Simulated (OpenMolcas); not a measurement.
# A workflow on C3H4 (cyclopropene)

We compute a single-point energy (singlet C3H4, HF/cc-pVDZ-DK), then a single-point energy (singlet C3H4, CASSCF(6,6)/cc-pVDZ-DK), then a single-point energy (singlet C3H4, CASPT2(6,6)/cc-pVDZ-DK), then a single-point energy (singlet C3H4, CASPT2(6,6)/cc-pVDZ-DK) of C3H4. 

The calculation is run with OpenMolcas 26.06.

**What is known from experiment.**

Cyclopropene, C₃H₄: gas-phase structure, dipole moment and proton coupling

Cyclopropene is a planar three-membered carbon ring of C₂ᵥ symmetry, in which a C=C double bond of 1.2934 ± 0.0003 Å is closed by a methylene group through two equal C–C single bonds of 1.5051 ± 0.0003 Å [1]. These lengths imply a ring angle of only about 51° at the methylene carbon. The olefinic C–H bonds measure 1.0719 ± 0.0006 Å and the methylene C–H bonds 1.0853 ± 0.0008 Å [1]. The olefinic hydrogens are bent far outward, with an H–C=C angle of 149.95 ± 0.06°, while the methylene H–C–H angle is 114.32 ± 0.12° [1].

All these parameters are compiled values from microwave spectroscopy of the gas. They belong to the rₘ(ρ) structure, in which the moments of inertia of the isotopologues are scaled to remove most of the vibrational contribution, so they are best compared with a computed equilibrium geometry.

The total dipole moment of the free molecule is 0.45 D, a compiled value [2]; by symmetry it lies along the twofold axis. The three-bond coupling between the two olefinic protons, from ¹H NMR, probably in solution rather than the gas, is compiled as 1.3 Hz [3]. This is far below the roughly 10 Hz usual for cis protons on an open-chain double bond, a reduction commonly attributed to the wide H–C=C angles.

Sources

[1] a printed reference work, on gas-phase structures of small organic molecules
[2] a printed reference work, on calculated versus experimental dipole moments of hydrocarbons
[3] a printed reference work, on proton NMR spin systems and coupling constants

The runs below aren't set against these values.

### Step 1. The structure to begin with

C3H4: 7 atoms, total charge 0, spin state singlet. SMILES: `C1=CC1`. Geometry: relaxed at GFN2-xTB.

Bond lengths: C1–C2 1.297 Å, C1–C3 1.501 Å, C2–C3 1.500 Å, C1–H4 1.061 Å, C2–H5 1.062 Å, C3–H6 1.085 Å, C3–H7 1.085 Å. Some angles: C1–C2–C3 64.4°, C2–C1–C3 64.4°, C1–C3–C2 51.2°, C1–C2–H5 151.3°, C3–C2–H5 144.3°, C2–C1–H4 151.2°, C3–C1–H4 144.5°, C1–C3–H6 119.6°, C1–C3–H7 119.7°, C2–C3–H6 119.7°.

### Step 2. A single-point energy at HF/cc-pVDZ-DK (DKH2) (run 1)

Input file step1.input:

```
* C3H4 Hartree-Fock
>>> EXPORT MOLCAS_PRINT=2
&gateway
coord
7
angstrom
C       -0.759830      -0.249820      -0.382240
C        0.214430       0.563020      -0.649220
C        0.338070      -0.194300       0.639210
H       -1.689170      -0.699880      -0.628260
H        0.684170       1.279650      -1.275780
H        0.169100       0.316690       1.581350
H        1.043220      -1.015360       0.714940
basis=cc-pVDZ-DK
group=NoSym
&seward
relativistic=R02E00
&scf
prorbitals=0
```

Command:

```console
export MOLCAS_MEM=1860
pymolcas step1.input > step1.log
```

Standard output:

```text
--- Start Module: gateway ---
[...]
--- Stop Module: gateway /rc=_RC_ALL_IS_WELL_ ---
--- Start Module: seward ---
[...]
      Basis functions           62
--- Stop Module: seward /rc=_RC_ALL_IS_WELL_ ---
--- Start Module: scf ---
[...]
       Convergence after  10 Iterations
[...]
::    Total SCF energy                               -115.8761720674
[...]
      Total spin, S                                     0.0000000000
[...]
      Total electronic charge=   22.000000
      Total            charge=   -0.000000
[...]
      Dipole Moment (debye):
      Origin of the operator (angstrom)=   -0.0569    0.0326   -0.1077
                   X= -2.2360E-01               Y=  1.3054E-01               Z= -4.2579E-01           Total=  4.9833E-01
      Quadrupole Moment (debye*angstrom):
[...]
--- Stop Module: scf /rc=_RC_ALL_IS_WELL_ ---
[...]
```

Wall time 2.2 s (1 thread of Arm Neoverse V2, shared host); peak memory 0.4 GiB.

### Step 3. A single-point energy at CASSCF(6,6)/cc-pVDZ-DK (DKH2) (run 2)

Input file step2.inp:

```
&GATEWAY
 Coord
 7
 angstrom
 C       -0.759830      -0.249820      -0.382240
 C        0.214430       0.563020      -0.649220
 C        0.338070      -0.194300       0.639210
 H       -1.689170      -0.699880      -0.628260
 H        0.684170       1.279650      -1.275780
 H        0.169100       0.316690       1.581350
 H        1.043220      -1.015360       0.714940
 Basis = cc-pVDZ-DK
 Group = NoSym

&SEWARD
 Relativistic = R02E00

&RASSCF
 FileOrb = $CurrDir/step1.ScfOrb
 Spin = 1
 Nactel = 6 0 0
 Inactive = 8
 Ras2 = 6
 OrbListing = Nothing
```

Command:

```console
export MOLCAS_MEM=1860
pymolcas step2.inp > step2.log
```

Standard output:

```text
--- Start Module: gateway ---
[...]
--- Stop Module: gateway /rc=_RC_ALL_IS_WELL_ ---
--- Start Module: seward ---
[...]
      Basis functions           62
--- Stop Module: seward /rc=_RC_ALL_IS_WELL_ ---
--- Start Module: rasscf ---
[...]
      Number of active orbitals                  6
[...]
      Spin quantum number                      0.0
[...]
      Active orbitals                            6
[...]
      Number of CSFs                           175
[...]
      Number of root(s) required                 1
[...]
      Convergence after 17 iterations
[...]
      printout of CI-coefficients larger than  0.05 for root  1
      energy=    -115.951287
      conf/sym  111111     Coeff  Weight
             1  222000  -0.96815 0.93731
            11  220200   0.17548 0.03079
            20  2udu0d   0.05426 0.00294
            24  u2dud0  -0.05795 0.00336
            31  202020   0.08828 0.00779
            39  ud20ud  -0.08711 0.00759
[...]
      Natural orbitals and occupation numbers for root  1
      sym 1:   1.976915   1.968288   1.927135   0.073276   0.032997   0.021388
      ************************************************************************************************************************
      *                                                    Final results                                                     *
[...]
::    RASSCF root number  1 Total energy:   -115.95128735
[...]
      Total electronic charge=   22.000000
      Total            charge=   -0.000000
[...]
      Dipole Moment (debye):
      Origin of the operator (angstrom)=   -0.0569    0.0326   -0.1077
                   X= -2.0045E-01               Y=  1.1719E-01               Z= -3.8199E-01           Total=  4.4703E-01
      Quadrupole Moment (debye*angstrom):
[...]
--- Stop Module: rasscf /rc=_RC_ALL_IS_WELL_ ---
[...]
```

Run time: 3.3 s. Hardware: 1 thread of Arm Neoverse V2, shared host; peak memory 0.4 GiB.

Run 3 isn't shown in full; the table further down has it.

### Step 4. The distorted shape: the energy at CASPT2(6,6)/cc-pVDZ-DK (DKH2, ipea shift 0.25 Eh, pt2 variant SS) (run 4)

Input file step4.inp:

```
* C3H4 CASPT2

&GATEWAY
 Coord
 7
 angstrom
 C       -1.464983       0.571244      -0.457970
 C       -0.490723       1.384084      -0.724950
 C       -0.367083       0.626764       0.563480
 H       -2.394323       0.121184      -0.703990
 H       -0.020983       2.100714      -1.351510
 H       -0.536053       1.137754       1.505620
 H        1.043220      -1.015360       0.714940
 Basis=cc-pVDZ-DK
 Group=NoSym

&SEWARD
 Relativistic=R02E00

&RASSCF
 FileOrb=$CurrDir/step2.RasOrb
 Spin=1
 Nactel=6 0 0
 Inactive=8
 Ras2=6
 OrbListing=Nothing

&CASPT2
 Imaginary=0.2
```

Command:

```console
export MOLCAS_MEM=1860
pymolcas step4.inp > step4.log
```

Standard output:

```text
--- Start Module: gateway ---
[...]
--- Stop Module: gateway /rc=_RC_ALL_IS_WELL_ ---
[...]
      Basis functions           62
[...]
      Number of active orbitals                  6
[...]
      Spin quantum number                      0.0
[...]
      Active orbitals                            6
[...]
      Number of CSFs                           175
[...]
      Number of root(s) required                 1
[...]
      Convergence after 17 iterations
[...]
      printout of CI-coefficients larger than  0.05 for root  1
      energy=    -115.787977
      conf/sym  111111     Coeff  Weight
             1  222000  -0.97039 0.94166
            11  220200   0.15865 0.02517
            20  2udu0d   0.05292 0.00280
            24  u2dud0  -0.05139 0.00264
            31  202020   0.08976 0.00806
            39  ud20ud  -0.09144 0.00836
[...]
      Natural orbitals and occupation numbers for root  1
      sym 1:   1.976490   1.965883   1.938839   0.061577   0.033451   0.023761
      ************************************************************************************************************************
      *                                                    Final results                                                     *
[...]
::    RASSCF root number  1 Total energy:   -115.78797725
[...]
      Total electronic charge=   22.000000
      Total            charge=   -0.000000
[...]
      Dipole Moment (debye):
      Origin of the operator (angstrom)=   -0.7443    0.8330   -0.1815
                   X= -2.4638E+00               Y=  2.5304E+00               Z= -1.2927E+00           Total=  3.7609E+00
      Quadrupole Moment (debye*angstrom):
[...]
      E2 (Variational):          -0.3398758335
      Total energy:            -116.1278530876
[...]
      Reference weight:           0.87836
[...]
::    CASPT2 Root  1     Total energy:   -116.12785309
[...]
```

It took 4.2 s on 1 thread of Arm Neoverse V2, shared host; peak memory 0.4 GiB.

### Step 5. All runs side by side

```tsv
run	level	active rule	inactive	partner	energy (Eh)	dipole moment (D) of the reference	wall time
1	HF/cc-pVDZ-DK (DKH2)	–	–	base	-115.876172	0.50	2.2 s
2	CASSCF(6,6)/cc-pVDZ-DK (DKH2)	frontier window	8	base	-115.951287	0.45	3.3 s
3	CASPT2(6,6)/cc-pVDZ-DK (DKH2, ipea shift 0.25 Eh, pt2 variant SS)	frontier window	8	base	-116.278042	0.45	2.8 s
4	CASPT2(6,6)/cc-pVDZ-DK (DKH2, ipea shift 0.25 Eh, pt2 variant SS)	frontier window	8	C3–H7 2.17 Å	–	–	4.2 s
```

### Step 6. What came out

| quantity | value |
| --- | --- |
| run 3, CASPT2(6,6)/cc-pVDZ-DK: total energy | -116.27804 Eh |
| run 3, CASPT2(6,6)/cc-pVDZ-DK: dipole moment (CASSCF density) | 0.45 D |

What this shows: Below the HF energy at the same shape and in the same basis (cc-pVDZ-DK): CASSCF(6,6) -75.1 mEh; CASPT2(6,6) -401.9 mEh. Active-space methods hold only the correlation inside their space unless a perturbation or CI step follows. All runs together took 13 s, the longest 4.2 s. 1 of the 4 runs ended normally but are set aside, since settings or state are in doubt.
